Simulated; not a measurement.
**SnSe2: the cell at several levels of theory**

How does the equilibrium cell of SnSe2 in the CdI2-type structure depend on the functional? It is relaxed with PBE-D3(BJ), r2SCAN+rVV10 and PBE-D4.

Program: an electronic-structure code. PAW datasets, plane waves, zero pressure. Spin-unpolarised throughout; all numbers are computed.

## (1) The system as given

Space group P-3m1 (No. 164), trigonal; a = 3.855 Å, c = 6.103 Å in the conventional setting, 26.17 Å³ an atom. Sn has 6 Se at 2.72 Å; Se has 3 Sn at 2.72 Å.

Structure file:

```xyz
3
Lattice="3.8546 0.0000 0.0000 -1.9273 3.3382 0.0000 0.0000 0.0000 6.1025" Properties=species:S:1:pos:R:3 pbc="T T T"
Sn    0.0000    0.0000    0.0000
Se    0.0000    2.2254    1.5663
Se    1.9273    1.1127    4.5363
```

## (2) Relaxation with PBE-D3(BJ)

The input, input.yaml:

```yaml
crystal:
  lattice:
    - [3.85456586, 0.0, 0.0]
    - [-1.92728293, 3.3381519553, 0.0]
    - [0.0, 0.0, 6.102513382]
  atoms:
    - { symbol: Sn, position: [0.0, 0.0, 0.0] }
    - { symbol: Se, position: [0.3333333333, 0.6666666667, 0.2566576414] }
    - { symbol: Se, position: [0.6666666667, 0.3333333333, 0.7433423586] }
kpoints:
  mp_grid: { grid: [12, 12, 4] }
hamiltonian:
  xc: pbe
  dispersion: d3bj
scf:
  occupations: { method: fermi_dirac, width: 0.02 }
relax:
  f_tol: 0.005
  cell: {}
```

Command:

```sh
$ dft run input.yaml --threads 4 --pin off --max-ram 7372MiB --backend cpu --events-out ev --progress --plain --runs-dir out
```

After this run come: Relaxing with r2SCAN+rVV10; PBE-D4: cell and atoms.

What does the calculation give? Wanted: for each run, a; c; volume; space group; SCF geometries.

As calculated:

| level | a (Å) | c (Å) | volume (Å³/atom) | space group | SCF geometries |
| --- | --- | --- | --- | --- | --- |
| PBE-D3(BJ) | 3.839 | 6.004 | 25.541 | P-3m1 | 6 |
| r2SCAN+rVV10 | 3.825 | 6.227 | 26.302 | P-3m1 | 6 |
| PBE-D4 | 3.837 | 6.000 | 25.505 | P-3m1 | 4 |

In words: From the start to the first minimum the volume moved by -2.4 %. The volume runs from PBE-D4 (least) to r2SCAN+rVV10 (most), a spread of 3.1 %, or 1.0 % in length if all axes shared it alike. A measured a is 3.811 Å (a printed reference work, data compilation); the misses are PBE-D3(BJ) +0.7 %, r2SCAN+rVV10 +0.4 %, PBE-D4 +0.7 %. 1 more, off the median of the measured values, is set aside. A measured c is 6.137 Å (a printed reference work, data compilation); the misses are PBE-D3(BJ) -2.2 %, r2SCAN+rVV10 +1.5 %, PBE-D4 -2.2 %. 2 values of this kind are on record (6.12 to 6.137 Å); this one was drawn at random. The calculation is for a static lattice, without the thermal expansion and zero-point motion that a measured cell holds.

**Sources of the measured values.**

A printed reference work, data compilation reports, for a bulk crystal of SnSe2: lattice constant a 3.811 Å; lattice constant c 6.137 Å.

Wall time of the runs with 3 atoms in the input: PBE-D4 relaxation, 8.5 s; PBE-D3(BJ) relaxation, 13 s; r2SCAN+rVV10 relaxation, 41 s. They ran on 4 threads of Arm Neoverse V1. This isn't a like-for-like benchmark. The hosts were shared, and the program was a development build.
